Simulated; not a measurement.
**CS (carbon monosulfide) at RPA@PBE0/cc-pVTZ**

What is the vertical singlet–triplet gap of CS (carbon monosulfide) at RPA@PBE0/cc-pVTZ? 

The calculation is run with an electronic-structure code.

31 further runs of the same task are left out: 31 set aside as unsound or not needed.

**Experimental background.**

Carbon monosulfide is a diatomic molecule, described here in the gas phase. The values are compiled ones from reference works.

The equilibrium distance between carbon and sulfur is given as 1.53 Å [5], and a second compilation puts the bond length at 1.5349 Å [7], which rounds to the same figure. The rotational constant of the vibrational ground state, B₀, is 0.817085 cm⁻¹ [9]. Zero-point vibration makes B₀ smaller, by roughly 0.4 %, than the constant Bₑ that follows from a calculated equilibrium bond length.

The electric dipole moment is listed as 1.958 D [4] and as 1.98 D [5], a difference of about 0.02 D.

For the first ionisation energy, one compilation gives 11.33 ± 0.01 eV [1] and another 11.71 eV [2]. The higher figure is an old one and lies well above the usual value of about 11.3 eV, so the lower is to be preferred. Electron spectroscopy gives a vertical ionisation energy of 11.4 eV for the outermost valence shell [3]; this refers to ionisation at the geometry of the neutral molecule, and is to be compared with a calculation in which the ion is not allowed to relax. The electron affinity is small, at 0.21 eV [6] or 0.20 eV [2].

The energy needed to break the molecule into its atoms is listed as 173.6 ± 3.5 kcal/mol [7], an old value; more recent work places it slightly lower. The proton affinity, which measures the energy released when the gaseous molecule takes up a proton, is 791.5 kJ/mol [8].

Sources

[1] a printed reference work, on ionization potentials of gas-phase molecules
[2] a printed reference work, on absolute electronegativity and hardness of atoms and ligands
[3] a printed reference work, on molecular photoionization in astrophysics and aeronomy
[4] a printed reference work, on electric dipole moments of small molecules
[5] a printed reference work, on bond lengths and dipole moments of small molecules
[6] a printed reference work, on molecular dipole moments, polarizabilities and electron affinities
[7] a printed reference work, on bond lengths and energies of heteronuclear diatomics
[8] a printed reference work, on gas-phase proton affinities of small molecules
[9] a printed reference work, on infrared, rotational and Raman spectroscopy of small molecules

The runs below aren't set against these values.

**1. The system as given**

CS: 2 atoms, total charge 0, spin state singlet. SMILES: `[C-]#[S+]`. Geometry: the measured bond length.

Bond lengths: C1–S2 1.535 Å.

**2. A single-point energy at RPA@PBE0/cc-pVTZ**

The input, job.yaml:

```yaml
crystal:
  periodic: [false, false, false]
  atoms:
    - {symbol: C, position_ang: [0.000000, 0.000000, 0.000000]}
    - {symbol: S, position_ang: [0.000000, 0.000000, 1.534941]}
basis:
  gaussian:
    orbitals: cc-pVTZ
hamiltonian:
  xc: pbe0
correlation:
  method: rpa
  frozen_orbitals: {C: 1, S: 5}
accuracy: high
```

The run is started by

```console
$ dft run job.yaml --threads 1 --pin off --max-ram 3480MiB --events-out events.jsonl --progress --plain --runs-dir runs
```

The log of the run:

```text
Warning: RAYON_NUM_THREADS=1 ignored (pool sized by the plan → 1); use --threads N
Functional definition: PBE0
  name "PBE0"
  parameter a = 0.25
  parameter kappa = 0.804
  parameter beta = 0.06672455060314922
  exchange = (1 - a)*pbe_x(kappa = kappa, mu = beta*pi^2/3) + a*exact_x
  correlation = pbe_c(beta = beta)
891 factors; integrals over basis functions are off by at most 3.5e-9 eV
mean field evaluation 1: about -11862.7317 eV, gradient 3.3e1 eV
mean field evaluation 2: about -11862.7347 eV, gradient 3.3e1 eV
mean field evaluation 4: about -11865.4423 eV, gradient 5.3e0 eV
mean field evaluation 8: about -11865.5152 eV, gradient 9.5e-2 eV
mean field evaluation 16: about -11865.5153 eV, gradient 7.4e-8 eV
mean field -11865.51526662 eV, -436.0496433130 hartree, gradient 8.2e-8 eV, S^2 0.000000; 0 other end points of the search recorded, 0 dependent functions left out
6 core orbitals not correlated: weight in the atoms' cores, before any rotation towards them, 1.000 or more for the frozen orbitals, at most 0.000 for the correlated occupied ones
reference -11846.23823275 eV, -435.3412253848 hartree; 5, 5 occupied and 53, 53 virtual orbitals, 891 factors
Total energy: -11858.43759332 eV, -435.7895436168 hartree
```

Wall time 2.3 s (1 thread of Arm Neoverse V1, shared host); peak memory 0.15 GiB.

**3. The triplet, same level**

The input, in.yaml:

```yaml
basis:
  gaussian:
    orbitals: cc-pVTZ
crystal:
  periodic: [false, false, false]
  atoms:
    - {symbol: C, position_ang: [0.000000, 0.000000, 0.000000]}
    - {symbol: S, position_ang: [0.000000, 0.000000, 1.534941]}
magnetization:
  spin_polarized: true
  initial_magnetization: 2
hamiltonian:
  xc: {name: PBE0}
correlation:
  method: rpa
  frozen_orbitals: {C: 1, S: 5}
accuracy: high
```

The run is started by

```console
$ dft run in.yaml --threads 1 --pin off --max-ram 3480MiB --events-out events.jsonl --progress --plain --runs-dir runs
```

The log of the run (excerpt; [...] marks lines left out):

```text
Warning: RAYON_NUM_THREADS=1 ignored (pool sized by the plan → 1); use --threads N
Functional definition: PBE0
  name "PBE0"
[...]
891 factors; integrals over basis functions are off by at most 3.5e-9 eV
[...]
mean field -11862.33329558 eV, -435.9327080342 hartree, gradient 9.2e-8 eV, S^2 2.036350; 2 other end points of the search recorded, 0 dependent functions left out
6 core orbitals not correlated: weight in the atoms' cores, before any rotation towards them, 1.000 or more for the frozen orbitals, at most 0.000 for the correlated occupied ones
reference -11843.72808270 eV, -435.2489790719 hartree; 6, 4 occupied and 52, 54 virtual orbitals, 891 factors
Total energy: -11855.00611149 eV, -435.6634389853 hartree
```

It took 4.5 s on 1 thread of Arm Neoverse V1, shared host; peak memory 0.17 GiB.

**4. Summary of results**

At RPA@PBE0/cc-pVTZ, 6 core orbitals frozen:

| quantity | value |
| --- | --- |
| singlet: total energy | -435.78954 Eh |
| singlet: RPA correlation energy (valence) | -448.3 mEh |
| triplet: total energy | -435.66344 Eh |
| triplet: RPA correlation energy (valence) | -414.5 mEh |
| triplet: ⟨S²⟩ of the reference determinant | 2.036 |
| vertical energy of the triplet above the singlet | 3.431 eV |

**Reading.** At this shape the triplet lies 3.43 eV (79 kcal/mol) above the singlet.
